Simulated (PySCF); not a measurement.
**doublet [BCl3]+ at 5 levels**

We compute a comparison of 5 runs (U-r2SCAN/6-311+G**, U-wB97M-V/6-311+G**, U-wB97X/6-311+G**, UB2PLYP/6-311+G**, UCAM-B3LYP/6-311+G**) of doublet [BCl3]+. 

The results are computed with PySCF 2.14.0.

1 further run of the same task is left out (set aside as unsound or not needed).

**What is known from experiment.**

Boron trichloride is a planar, trigonal molecule (D₃h) in which three equal B–Cl σ bonds are supplemented by π donation from chlorine into the otherwise empty boron p orbital.

The bond length from gas electron diffraction is 1.742 Å [6]. An older compiled value, 1.72 ± 0.01 Å [5], is short against the modern distance of about 1.74 Å, and the diffraction value is to be preferred. Being averaged over vibration, the latter exceeds the equilibrium distance by some thousandths of an ångström, which matters at the precision quoted.

The π system and the chlorine lone pairs appear in compiled ultraviolet photoelectron data for the gas. The first ionisation, from the in-plane lone-pair orbital 1a₂′, has an adiabatic energy of 11.64 ± 0.02 eV and a vertical energy of 11.73 ± 0.01 eV [4]. For the band assigned to 1e″, the out-of-plane lone pairs, the corresponding energies are 12.19 ± 0.04 and 12.39 ± 0.02 eV [4]; this assignment is disputed, and another study gives the band to the in-plane orbital 3e′. The π-bonding orbital 1a₂″ follows at 14.22 ± 0.02 eV adiabatic and 14.42 ± 0.01 eV vertical [4]. The vertical energies are the ones to set beside a calculation that keeps the cation at the neutral geometry; the adiabatic ones call for a relaxed cation.

The strength of the bonds is reflected in the enthalpy of formation of the gas from the elements, compiled as −96.5 kcal/mol at 298 K [1, 2]. The value of −403.76 kJ/mol in another reference work [3] is the same figure in other units, so the three entries are best counted as one.

Sources

[1] a printed reference work, on thermochemical data for barium, beryllium, bismuth, boron compounds
[2] a printed reference work, on standard thermodynamic properties of inorganic and organic compounds
[3] a printed reference work, on standard thermodynamic data of inorganic and organic substances
[4] a printed reference work, on ultraviolet photoelectron ionization energies of small molecules
[5] a printed reference work, on bond lengths and angles of inorganic molecules
[6] a printed reference work, on gas-phase structures of small inorganic molecules

The runs below aren't set against these values.

## (1) Starting point

[BCl3]+: 4 atoms, total charge +1, spin state doublet. As SMILES of the parent species, `ClB(Cl)Cl`. The shape is that of a PBE0-D4/def2-TZVP optimisation. That shape belongs to the parent species and isn't relaxed for this state.

Bond lengths: Cl1–B2 1.737 Å, B2–Cl3 1.737 Å, B2–Cl4 1.737 Å. Angles: Cl1–B2–Cl3 120.0°, Cl1–B2–Cl4 120.0°, Cl3–B2–Cl4 120.0°.

## (2) A single-point energy at U-r2SCAN/6-311+G(d,p) (run 1)

File run.py:

```python
from pyscf import gto, dft

mol = gto.M(
    atom='''
Cl    -0.257920     0.516440     1.638340
B      0.000000     0.000000    -0.000010
Cl     0.942010    -1.423060    -0.324000
Cl    -0.684100     0.906610    -1.314320
''',
    charge=1,
    max_memory=1860,
    basis='6-311+g**',
    verbose=3,
    spin=1,
)

mf = dft.UKS(mol, xc='r2scan')
mf.grids.level = 5
mf.conv_tol = 1e-10
mf.kernel()
if not mf.converged:
    mf = mf.newton().run(mf.mo_coeff, mf.mo_occ)

etot = mf.e_tot
print('E = %.10f Eh' % etot)
```

Command:

```
OMP_NUM_THREADS=1 python run.py
```

The program printed:

```text
WARN: HOMO -0.33172946749367 >= LUMO -0.331729467493666

converged SCF energy = -1405.09495784251  <S^2> = 0.75275559  2S+1 = 2.0027537
E = -1405.0949578425 Eh
```

Run time: 73 s. Hardware: 1 thread of Arm Neoverse V2, shared host; peak memory 0.65 GiB.

## (3) The energy at U-wB97M-V/6-311+G(d,p) (run 2)

File input.py:

```python
from pyscf import gto, dft

mol = gto.Mole()
mol.atom = '''
Cl    -0.487398     0.975930     3.096014
B      0.000000     0.000000    -0.000019
Cl     1.780141    -2.689194    -0.612271
Cl    -1.292762     1.713245    -2.483705
'''
mol.charge = 1
mol.unit = 'bohr'
mol.basis = '6-311+g**'
mol.spin = 1
mol.max_memory = 1860
mol.verbose = 3
mol.build()

mf = dft.UKS(mol, xc='wb97m-v')
mf.nlcgrids.level = 1
mf.conv_tol = 1e-10
mf.grids.level = 5
mf.kernel()
if not mf.converged:
    mf = mf.newton().run(mf.mo_coeff, mf.mo_occ)

energy = mf.e_tot
print('E(%s) = %.9f' % ('WB97M-V', energy))
```

Command:

```
OMP_NUM_THREADS=1 python input.py
```

The program printed:

```text
WARN: HOMO -0.388444736890405 >= LUMO -0.388444736890404

converged SCF energy = -1405.10949581372  <S^2> = 0.75446879  2S+1 = 2.0044638
E(WB97M-V) = -1405.109495814
```

Run time: 1.7 min. Hardware: 1 thread of Arm Neoverse V2, shared host; peak memory 0.65 GiB.

## (4) A single-point energy at U-wB97X/6-311+G(d,p) (run 3)

File run.py:

```python
from pyscf import gto, dft

system = gto.Mole()
system.atom = 'Cl -0.257920 0.516440 1.638340; B -0.000000 0.000000 -0.000010; Cl 0.942010 -1.423060 -0.324000; Cl -0.684100 0.906610 -1.314320'
system.spin = 1
system.basis = '6-311+g**'
system.verbose = 3
system.charge = 1
system.max_memory = 1860
system.build()

mf = dft.UKS(system)
mf.xc = 'wb97x'
mf.conv_tol = 1e-10
mf.grids.level = 5
mf.kernel()
if not mf.converged:
    mf = mf.newton().run(mf.mo_coeff, mf.mo_occ)

e_tot = mf.e_tot
print('E = %.10f Eh' % e_tot)
```

Command:

```
OMP_NUM_THREADS=1 python run.py
```

The program printed:

```text
WARN: HOMO -0.399313076427994 >= LUMO -0.399313076427983

converged SCF energy = -1405.16334866391  <S^2> = 0.75640979  2S+1 = 2.0063996
E = -1405.1633486639 Eh
```

Run time: 44 s. Hardware: 1 thread of Arm Neoverse V2, shared host; peak memory 0.61 GiB.

Run 4 isn't shown in full; the table further down has it.

## (5) The energy at UCAM-B3LYP/6-311+G(d,p) (run 5)

File job.py:

```python
from pyscf import gto, dft

system = gto.M(
    atom=[
    ('Cl', (-0.257920, 0.516440, 1.638340)),
    ('B', (-0.000000, 0.000000, -0.000010)),
    ('Cl', (0.942010, -1.423060, -0.324000)),
    ('Cl', (-0.684100, 0.906610, -1.314320)),
],
    max_memory=1860,
    charge=1,
    spin=1,
    verbose=3,
    basis='6-311+g**',
)

ks = dft.UKS(system)
ks.xc = 'cam-b3lyp'
ks.conv_tol = 1e-10
ks.grids.level = 5
ks.kernel()
if not ks.converged:
    ks = ks.newton().run(ks.mo_coeff, ks.mo_occ)

energy = ks.e_tot
print(f'total energy: {energy:.8f} hartree')
```

Command:

```
OMP_NUM_THREADS=1 python job.py
```

The program printed:

```text
WARN: HOMO -0.376939192130534 >= LUMO -0.376939192130539

converged SCF energy = -1405.20718375714  <S^2> = 0.75554759  2S+1 = 2.0055399
total energy: -1405.20718376 hartree
```

It took 43 s on 1 thread of Arm Neoverse V2, shared host; peak memory 0.61 GiB.

## (6) The series

```
run                 level  nlc grid  frozen core orbitals   energy (Eh)  HOMO energy (eV)  LUMO energy (eV)   ⟨S²⟩  wall time
  1    U-r2SCAN/6-311+G**         –                     –  -1405.094958            -15.09            -14.17  0.753       73 s
  2   U-wB97M-V/6-311+G**         1                     –  -1405.109496            -17.83            -12.06  0.754    1.7 min
  3     U-wB97X/6-311+G**         –                     –  -1405.163349            -17.91            -12.10  0.756       44 s
  4     UB2PLYP/6-311+G**         –                    16  -1404.730932            -16.49            -12.70  0.760       34 s
  5  UCAM-B3LYP/6-311+G**         –                     –  -1405.207184            -16.99            -12.80  0.756       43 s
```

## (7) Outcome

| quantity | value |
| --- | --- |
| run 5: total energy | -1405.20718 Eh |
| run 5: HOMO energy (highest over α and β) | -16.99 eV |
| run 5: LUMO energy (lowest over α and β) | -12.80 eV |
| run 5: ⟨S²⟩ | 0.756 |

In words: Totals of different functionals can't be ranked against each other. All runs together took 4.9 min, the longest 1.7 min.
